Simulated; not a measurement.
**GaCl3 (gallium trichloride (monomer)) at SVWN5/aug-cc-pVDZ**

What is the vertical ionisation energy of GaCl3 (gallium trichloride (monomer)) at SVWN5/aug-cc-pVDZ? 

The calculation is run with an electronic-structure code.

23 further runs of the same task are left out: 1 that didn't finish, 22 set aside as unsound or not needed.

**Experimental background.**

**Q: Which species do the values describe?**
A: They describe the GaCl$_3$ monomer in the gas, a planar molecule of $D_{3h}$ symmetry [2]. The vapour can also hold the chlorine-bridged dimer Ga$_2$Cl$_6$, whose bond lengths and frequencies are different and should not be compared with these.

**Q: How long is the Ga–Cl bond?**
A: Gas electron diffraction gives $2.110$ Å, a compiled value [2]. Vibrational averaging makes a diffraction distance of this kind slightly longer than the equilibrium bond length, and the more so in a hot vapour, so a calculated equilibrium length should come out somewhat shorter.

**Q: What are the vibrational frequencies?**
A: Compiled values for the gaseous monomer are $382\ \mathrm{cm^{-1}}$ for $\nu_1$ ($A_1'$), $145\ \mathrm{cm^{-1}}$ for $\nu_2$ ($A_2''$), $450\ \mathrm{cm^{-1}}$ for $\nu_3$ ($E'$) and $128\ \mathrm{cm^{-1}}$ for $\nu_4$ ($E'$) [3]. All four are old values, and that for $\nu_3$ appears to be rounded, so it is the loosest guide of the set. They are observed frequencies, not harmonic ones.

**Q: What does photoelectron spectroscopy show?**
A: Six bands are listed for the gas, with positions that are vertical ionisation energies. Four are assigned to chlorine $\pi$ orbitals, at $11.96$, $12.30$, $12.44$ and $13.20$ eV, and two to $\sigma$ bonding orbitals, at $13.96$ and $16.44$ eV [1]. The second and third bands lie only $0.14$ eV apart, so their order is a delicate matter for a calculation.

**Q: How closely should a calculation match these numbers?**
A: As compiled values, they suit a check of the general structure, the order of the modes and the pattern of ionisation energies, rather than a fine test of method.

Sources

[1] a printed reference work, on photoelectron spectra of gaseous metal halides and oxides
[2] a printed reference work, on gas-phase structures of small inorganic molecules
[3] a printed reference work, on vibrational frequencies of planar XY3 molecules and ions

This is context; the session makes no direct comparison.

## Step 1: Starting point

The species is GaCl3 (4 atoms), meant as a singlet with charge 0. As SMILES, `[Cl][Ga]([Cl])[Cl]`. Geometry: relaxed at PBE0-D4/def2-TZVP.

Bond lengths: Cl1–Ga2 2.112 Å, Ga2–Cl3 2.112 Å, Ga2–Cl4 2.112 Å. Angles: Cl1–Ga2–Cl3 120.0°, Cl1–Ga2–Cl4 120.0°, Cl3–Ga2–Cl4 120.0°.

## Step 2: The energy at SVWN5/aug-cc-pVDZ

job.yaml reads:

```yaml
crystal:
  periodic: [false, false, false]
  atoms:
    - symbol: Cl
      position_ang: [0.866700, 0.371400, 1.887500]
    - symbol: Ga
      position_ang: [0.013800, -0.015100, -0.005100]
    - symbol: Cl
      position_ang: [-0.090300, -1.995000, -0.731600]
    - symbol: Cl
      position_ang: [-0.734700, 1.578300, -1.171100]
basis:
  gaussian:
    orbitals: aug-cc-pVDZ
hamiltonian:
  xc: {name: SVWN5}
accuracy: high
output: {orbitals: {seedname: orbitals}}
```

Command:

```bash
$ dft run job.yaml --threads 1 --pin off --max-ram 3480MiB --events-out events.jsonl --progress --plain --runs-dir runs
```

Log:

```text
Warning: RAYON_NUM_THREADS=1 ignored (pool sized by the plan → 1); use --threads N
Functional definition: SVWN5
  name "SVWN5"
  exchange = slater_x
  correlation = vwn5_c
2315 factors; integrals over basis functions are off by at most 3.7e-9 eV
mean field evaluation 1: about -89745.4516 eV, gradient 2.6e1 eV
mean field evaluation 2: about -89743.8067 eV, gradient 3.6e1 eV
mean field evaluation 4: about -89747.1007 eV, gradient 9.6e-1 eV
mean field evaluation 8: about -89747.1030 eV, gradient 2.3e-3 eV
mean field evaluation 16: about -89747.1030 eV, gradient 5.5e-8 eV
mean field -89747.10295021 eV, -3298.1452006490 hartree, gradient 5.5e-8 eV, S^2 0.000000; 0 other end points of the search recorded, 0 dependent functions left out
reference -89747.10295448 eV, -3298.1452008058 hartree; 41, 41 occupied and 76, 76 virtual orbitals, 2315 factors
Total energy: -89747.10295448 eV, -3298.1452008058 hartree
```

It took 17 s on 1 thread of Arm Neoverse N1, shared host; peak memory 0.35 GiB.

## Step 3: The doublet cation at the same level

input.yaml reads:

```yaml
crystal:
  periodic: [false, false, false]
  atoms:
    - {symbol: Cl, position_ang: [0.866700, 0.371400, 1.887500]}
    - {symbol: Ga, position_ang: [0.013800, -0.015100, -0.005100]}
    - {symbol: Cl, position_ang: [-0.090300, -1.995000, -0.731600]}
    - {symbol: Cl, position_ang: [-0.734700, 1.578300, -1.171100]}
basis:
  gaussian:
    orbitals: aug-cc-pVDZ
total_charge: 1
magnetization:
  spin_polarized: true
  initial_magnetization: 1
hamiltonian:
  xc: {name: SVWN5}
accuracy: high
output: {orbitals: {seedname: orbitals}}
```

Command:

```bash
$ dft run input.yaml --threads 1 --pin off --max-ram 3480MiB --events-out events.jsonl --progress --plain --runs-dir runs
```

Log:

```text
Warning: RAYON_NUM_THREADS=1 ignored (pool sized by the plan → 1); use --threads N
[... 4 set-up lines as earlier in the session ...]
2316 factors; integrals over basis functions are off by at most 3.8e-9 eV
mean field evaluation 1: about -89733.4179 eV, gradient 2.2e1 eV
mean field evaluation 2: about -89732.3856 eV, gradient 2.7e1 eV
mean field evaluation 4: about -89735.4050 eV, gradient 7.8e0 eV
mean field evaluation 8: about -89735.9981 eV, gradient 2.1e-1 eV
mean field evaluation 16: about -89735.9985 eV, gradient 2.2e-4 eV
mean field evaluation 32: about -89735.6447 eV, gradient 4.7e0 eV
mean field evaluation 64: about -89735.7871 eV, gradient 4.8e-1 eV
mean field -89735.99846981 eV, -3297.7371185210 hartree, gradient 2.7e-8 eV, S^2 0.750979; 6 other end points of the search recorded, 0 dependent functions left out
reference -89735.99847607 eV, -3297.7371187513 hartree; 41, 40 occupied and 76, 77 virtual orbitals, 2316 factors
Total energy: -89735.99847607 eV, -3297.7371187513 hartree
```

Wall time 51 s (1 thread of Arm Neoverse N1, shared host); peak memory 0.45 GiB.

## Step 4: Summary of results

Level: SVWN5/aug-cc-pVDZ.

```
                                          quantity           value
                       singlet GaCl3: total energy  -3298.14520 Eh
                        singlet GaCl3: HOMO energy        -8.21 eV
                        singlet GaCl3: LUMO energy        -3.36 eV
                      singlet GaCl3: HOMO–LUMO gap         4.85 eV
                      doublet cation: total energy  -3297.73712 Eh
doublet cation: HOMO energy (highest over α and β)       -14.21 eV
 doublet cation: LUMO energy (lowest over α and β)       -14.03 eV
                              doublet cation: ⟨S²⟩           0.751
vertical ionisation energy (to the doublet cation)       11.104 eV
```

Removing an electron at fixed nuclei costs 11.10 eV (256 kcal/mol). −ε(HOMO) before ionisation, 8.21 eV, is 2.90 eV below this ionisation energy.
